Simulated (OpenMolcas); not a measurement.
# A workflow on HS (SMILES [SH])

We compute a series of 9 runs (ROHF/pcseg-0, CASSCF(7,5)/pcseg-0, CASPT2(7,5)/pcseg-0, CASPT2[IPEA 0](7,5)/pcseg-0, SC-NEVPT2(7,5)/pcseg-0, PC-NEVPT2(7,5)/pcseg-0, MC-PDFT[tPBE](7,5)/pcseg-0, MRCI(7,5)/pcseg-0, and more) of HS. 

Program for the calculation: OpenMolcas 26.06.

**What is known from experiment.**

HS is a diatomic radical with a single S–H σ bond and an unpaired electron in a π orbital that is essentially a sulfur 3p lone-pair orbital. All values here are taken from reference works.

The ground-state bond length is 1.341 Å [9], in line with the usual equilibrium distance. The harmonic frequency of the same state is 2697.0 cm⁻¹ [9]; this is an older value, and later measurements run from about the same figure to some 15 cm⁻¹ above it. The bond dissociation energy D₀ is given as 3.53 eV [8], which is low against the usual value of about 3.6 eV. As a D₀, it is smaller than the well depth of a calculated potential curve by the zero-point energy, about 0.17 eV.

The bond is only weakly polar, with a dipole moment of 0.758 D [7].

Removing an electron from the π shell takes 10.4219 ± 0.0004 eV [4]. Adding one fills that shell and gives closed-shell HS⁻; the electron affinity is listed as 2.319 ± 0.01 eV [5] and as 2.314 eV [6], a difference that lies within the uncertainty of the first.

For the gas-phase enthalpy of formation, the values are 143.0 ± 0.8 kJ/mol at 298 K [3], 138.5 ± 8 kJ/mol at 298 K [2] and 145 ± 20 kJ/mol [1]. They span 6.5 kJ/mol and agree within their uncertainties, the first being much the most tightly bounded.

Sources

[1] a printed reference work, on thermochemical and electrochemical data tables
[2] a printed reference work, on heats of formation of free radicals
[3] a printed reference work, on enthalpies of formation of free radicals
[4] a printed reference work, on ionisation energies of gas-phase atoms and small molecules
[5] a printed reference work, on electron affinities from negative-ion charge transfer reactions
[6] a printed reference work, on electron affinities and ionization of atoms and molecules
[7] a printed reference work, on electric dipole moments of small molecules
[8] a printed reference work, on spectroscopic constants of diatomic molecules
[9] a printed reference work, on ab initio calculations of small molecule properties

This is context; the session makes no direct comparison.

### Step 1. The molecule

HS has 2 atoms, charge 0, and is taken as a doublet. As SMILES, `[SH]`. The S1–H2 distance was set to 1.663 Å, away from the relaxed value.

Bond lengths: S1–H2 1.663 Å.

### Step 2. A single-point energy at ROHF/pcseg-0 (run 1)

geom.xyz

```xyz
2

S      0.852035    -0.278512     0.438145
H     -0.568010     0.185670    -0.292090
```

step1.inp

```
&gateway
baslib
$CurrDir
coord
geom.xyz
basis
pcseg-0
group
NoSym
&seward
&scf
uhf
spin
2
prorbitals
1 1
&rasscf
fileorb
$Project.UnaOrb
spin
2
nactel
1 0 0
inactive
8
ras2
1
outorbitals
Canonical
orblisting
Nothing
```

The basis set pcseg-0 is read from a file made from the Basis Set Exchange's data (not shown).

Command:

```sh
$ export MOLCAS_MEM=1860
$ pymolcas step1.inp > step1.log
```

Standard output:

```text
--- Start Module: gateway ---
[...]
--- Stop Module: gateway /rc=_RC_ALL_IS_WELL_ ---
[...]
      Basis functions           15
[...]
--- Start Module: scf ---
[...]
       Convergence after  11 Iterations
[...]
::    Total SCF energy                               -397.5494481145
[...]
      Total spin, S                                     0.5216503455
[...]
--- Stop Module: scf /rc=_RC_ALL_IS_WELL_ ---
--- Start Module: rasscf ---
[...]
      Number of active orbitals                  1
[...]
      Spin quantum number                      0.5
[...]
      Active orbitals                            1
[...]
      Number of CSFs                             1
[...]
      Number of root(s) required                 1
[...]
      Convergence after  6 iterations
[...]
      printout of CI-coefficients larger than  0.05 for root  1
      energy=    -397.547889
      conf/sym  1     Coeff  Weight
             1  u   1.00000 1.00000
      Natural orbitals and occupation numbers for root  1
      sym 1:   1.000000
      ************************************************************************************************************************
      *                                                    Final results                                                     *
[...]
::    RASSCF root number  1 Total energy:   -397.54788893
[...]
      Total electronic charge=   17.000000
      Total            charge=   -0.000000
[...]
      Dipole Moment (debye):
      Origin of the operator (angstrom)=    0.8086   -0.2643    0.4158
                   X= -1.0316E+00               Y=  3.3721E-01               Z= -5.3049E-01           Total=  1.2080E+00
      Quadrupole Moment (debye*angstrom):
[...]
--- Stop Module: rasscf /rc=_RC_ALL_IS_WELL_ ---
[...]
```

It took 2.2 s on 1 thread of Arm Neoverse V1, shared host; peak memory 0.37 GiB.

### Step 3. A single-point energy at CASSCF(7,5)/pcseg-0 (run 2)

geom.xyz is that of step 2.

step2.input

```
>>> EXPORT MOLCAS_PRINT=2

&GATEWAY
 BasLib=$CurrDir
 Coord=geom.xyz
 Basis=pcseg-0
 Group=NoSym

&SEWARD

&RASSCF
 FileOrb=$CurrDir/step1.RasOrb
 Spin=2
 Nactel=7 0 0
 Inactive=5
 Ras2=5
 OrbListing=Nothing
 OrbAppear=Compact
```

The basis set pcseg-0 is read from a file made from the Basis Set Exchange's data (not shown).

Command:

```sh
$ export MOLCAS_MEM=1860
$ pymolcas step2.input > step2.log
```

Standard output:

```text
--- Start Module: gateway ---
[...]
--- Stop Module: gateway /rc=_RC_ALL_IS_WELL_ ---
--- Start Module: seward ---
[...]
      Basis functions           15
--- Stop Module: seward /rc=_RC_ALL_IS_WELL_ ---
--- Start Module: rasscf ---
[...]
      Number of active orbitals                  5
[...]
      Spin quantum number                      0.5
[...]
      Active orbitals                            5
[...]
      Number of CSFs                            40
[...]
      Number of root(s) required                 1
[...]
      Convergence after  8 iterations
[...]
      printout of CI-coefficients larger than  0.05 for root  1
      energy=    -397.579432
      conf/sym  11111     Coeff  Weight
             1  222u0  -0.97937 0.95917
             8  2u2du  -0.05565 0.00310
            22  202u2  -0.18886 0.03567
      Natural orbitals and occupation numbers for root  1
      sym 1:   1.998715   1.924520   1.999615   1.000000   0.077149
      ************************************************************************************************************************
      *                                                    Final results                                                     *
[...]
::    RASSCF root number  1 Total energy:   -397.57943227
[...]
      Total electronic charge=   17.000000
      Total            charge=   -0.000000
[...]
      Dipole Moment (debye):
      Origin of the operator (angstrom)=    0.8086   -0.2643    0.4158
                   X= -8.3473E-01               Y=  2.7286E-01               Z= -4.2925E-01           Total=  9.7748E-01
      Quadrupole Moment (debye*angstrom):
[...]
--- Stop Module: rasscf /rc=_RC_ALL_IS_WELL_ ---
[...]
```

Wall time 1.7 s (1 thread of Arm Neoverse V1, shared host); peak memory 0.37 GiB.

### Step 4. A single-point energy at CASPT2(7,5)/pcseg-0 (run 3)

geom.xyz is that of step 3.

step3.input

```
* HS CASPT2
>>> EXPORT MOLCAS_PRINT=2

&GATEWAY
  BasLib=$CurrDir
  Coord=geom.xyz
  Basis=pcseg-0
  Group=NoSym

&SEWARD

&RASSCF
  FileOrb=$CurrDir/step2.RasOrb
  Spin=2
  Nactel=7 0 0
  Inactive=5
  Ras2=5
  OrbListing=Nothing
  OrbAppear=Compact

&CASPT2
  IPEA=0.25
  Imaginary=0.1
  Frozen=5
```

The basis set pcseg-0 is read from a file made from the Basis Set Exchange's data (not shown).

Command:

```sh
$ export MOLCAS_MEM=1860
$ pymolcas step3.input > step3.log
```

Standard output:

```text
--- Start Module: gateway ---
[...]
--- Stop Module: gateway /rc=_RC_ALL_IS_WELL_ ---
[...]
      Basis functions           15
[...]
--- Start Module: rasscf ---
[...]
      Number of active orbitals                  5
[...]
      Spin quantum number                      0.5
[...]
      Active orbitals                            5
[...]
      Number of CSFs                            40
[...]
      Number of root(s) required                 1
[...]
      Convergence after  4 iterations
[...]
      printout of CI-coefficients larger than  0.05 for root  1
      energy=    -397.579432
      conf/sym  11111     Coeff  Weight
             1  222u0  -0.97937 0.95917
             8  2u2du  -0.05565 0.00310
            22  202u2  -0.18886 0.03567
      Natural orbitals and occupation numbers for root  1
      sym 1:   1.998715   1.924520   1.999615   1.000000   0.077150
      ************************************************************************************************************************
      *                                                    Final results                                                     *
[...]
::    RASSCF root number  1 Total energy:   -397.57943227
[...]
      Total electronic charge=   17.000000
      Total            charge=   -0.000000
[...]
      Dipole Moment (debye):
      Origin of the operator (angstrom)=    0.8086   -0.2643    0.4158
                   X= -8.3474E-01               Y=  2.7286E-01               Z= -4.2925E-01           Total=  9.7750E-01
      Quadrupole Moment (debye*angstrom):
[...]
--- Stop Module: rasscf /rc=_RC_ALL_IS_WELL_ ---
--- Start Module: caspt2 ---
[...]
 ###    WARNING: User changed nr of frozen orbitals.                         ###
 ###############################################################################
[...]
      E2 (Variational):          -0.0249980417
      Total energy:            -397.6044303158
[...]
      Reference weight:           0.99090
[...]
::    CASPT2 Root  1     Total energy:   -397.60443032
[...]
--- Stop Module: caspt2 /rc=_RC_ALL_IS_WELL_ ---
[...]
```

Wall time 1.7 s (1 thread of Arm Neoverse V1, shared host); peak memory 0.37 GiB.

Runs 4 to 8 aren't shown in full; the table further down has their settings and results.

### Step 5. A single-point energy at MRACPF(7,5)/pcseg-0 (run 9)

geom.xyz is that of step 4.

step9.inp

```
* HS MR-ACPF

&GATEWAY
  BASLIB = $CurrDir
  COORD = geom.xyz
  BASIS = pcseg-0
  GROUP = NoSym

&SEWARD

&RASSCF
  FILEORB = $CurrDir/step2.RasOrb
  SPIN = 2
  NACTEL = 7 0 0
  INACTIVE = 5
  RAS2 = 5
  ORBLISTING = Nothing
  ORBAPPEAR = Compact

&MOTRA
  LUMORB
  FROZEN = 5

&GUGA
  ELECTRONS = 7
  SPIN = 2
  INACTIVE = 0
  ACTIVE = 5
  CIALL = 1

&MRCI
  ACPF
```

The basis set pcseg-0 is read from a file made from the Basis Set Exchange's data (not shown).

Command:

```sh
$ export MOLCAS_MEM=1860
$ pymolcas step9.inp > step9.log
```

Standard output:

```text
--- Start Module: gateway ---
[...]
--- Stop Module: gateway /rc=_RC_ALL_IS_WELL_ ---
[...]
      Basis functions           15
[...]
      Number of active orbitals                  5
[...]
      Spin quantum number                      0.5
[...]
      Active orbitals                            5
[...]
      Number of CSFs                            40
[...]
      Number of root(s) required                 1
[...]
      Convergence after  4 iterations
[...]
      printout of CI-coefficients larger than  0.05 for root  1
      energy=    -397.579432
      conf/sym  11111     Coeff  Weight
             1  222u0  -0.97937 0.95917
             8  2u2du  -0.05565 0.00310
            22  202u2  -0.18886 0.03567
      Natural orbitals and occupation numbers for root  1
      sym 1:   1.998715   1.924520   1.999615   1.000000   0.077150
      ************************************************************************************************************************
      *                                                    Final results                                                     *
[...]
::    RASSCF root number  1 Total energy:   -397.57943227
[...]
      Dipole Moment (debye):
      Origin of the operator (angstrom)=    0.8086   -0.2643    0.4158
                   X= -8.3474E-01               Y=  2.7286E-01               Z= -4.2925E-01           Total=  9.7750E-01
      Quadrupole Moment (debye*angstrom):
[...]
      *** WARNING: Default frozen orbitals is overwritten by user input.
      *** Default values:   5
[...]
--- Start Module: guga ---
[...]
--- Stop Module: guga /rc=_RC_ALL_IS_WELL_ ---
--- Start Module: mrci ---
[...]
       USE THE DEFAULT ACPF G-VALUE GFAC=  0.28571428571428570
[...]
    MR ACPF CALCULATION.
[...]
            REFERENCE CI ENERGY:  -397.57943227
[...]
        ACPF CORRELATION ENERGY:    -0.03014092
                    ACPF ENERGY:  -397.60957319
[...]
      Total electronic charge=   17.000000
      Total            charge=    0.000000
[...]
  ACPF State   1     Total energy:   -397.60957319
[...]
--- Stop Module: mrci /rc=_RC_ALL_IS_WELL_ ---
[...]
```

Run time: 1.8 s. Hardware: 1 thread of Arm Neoverse V1, shared host; peak memory 0.37 GiB.

### Step 6. The series

| run | level | active rule | inactive | energy (Eh) | dipole moment (D) of the reference | wall time |
| --- | --- | --- | --- | --- | --- | --- |
| 1 | ROHF/pcseg-0 | – | – | -397.547889 | 1.21 | 2.2 s |
| 2 | CASSCF(7,5)/pcseg-0 | full valence | 5 | -397.579432 | 0.98 | 1.7 s |
| 3 | CASPT2(7,5)/pcseg-0 | full valence | 5 | -397.604430 | 0.98 | 1.7 s |
| 4 | CASPT2[IPEA 0](7,5)/pcseg-0 | full valence | 5 | -397.605041 | 0.98 | 1.7 s |
| 5 | SC-NEVPT2(7,5)/pcseg-0 | full valence | 5 | -397.601912 | 0.98 | 1.8 s |
| 6 | PC-NEVPT2(7,5)/pcseg-0 | full valence | 5 | -397.602119 | 0.98 | 1.7 s |
| 7 | MC-PDFT[tPBE](7,5)/pcseg-0 | full valence | 5 | -398.062016 | 0.98 | 1.9 s |
| 8 | MRCI(7,5)/pcseg-0 | full valence | 5 | -397.609286 | 0.98 | 1.8 s |
| 9 | MRACPF(7,5)/pcseg-0 | full valence | 5 | -397.609573 | 0.98 | 1.8 s |

### Step 7. What came out

| quantity | value |
| --- | --- |
| run 9, MRACPF(7,5)/pcseg-0: total energy | -397.60957 Eh |
| run 9, MRACPF(7,5)/pcseg-0: dipole moment (CASSCF density) | 0.98 D |

In words: Below the ROHF energy at the same shape and in the same basis (pcseg-0): CASSCF(7,5) -31.5 mEh; CASPT2(7,5) -56.5 mEh; CASPT2[IPEA 0](7,5) -57.2 mEh; SC-NEVPT2(7,5) -54.0 mEh; PC-NEVPT2(7,5) -54.2 mEh; MRCI(7,5) -61.4 mEh. Active-space methods hold only the correlation inside their space unless a perturbation or CI step follows. All runs together took 16 s, the longest 2.2 s.
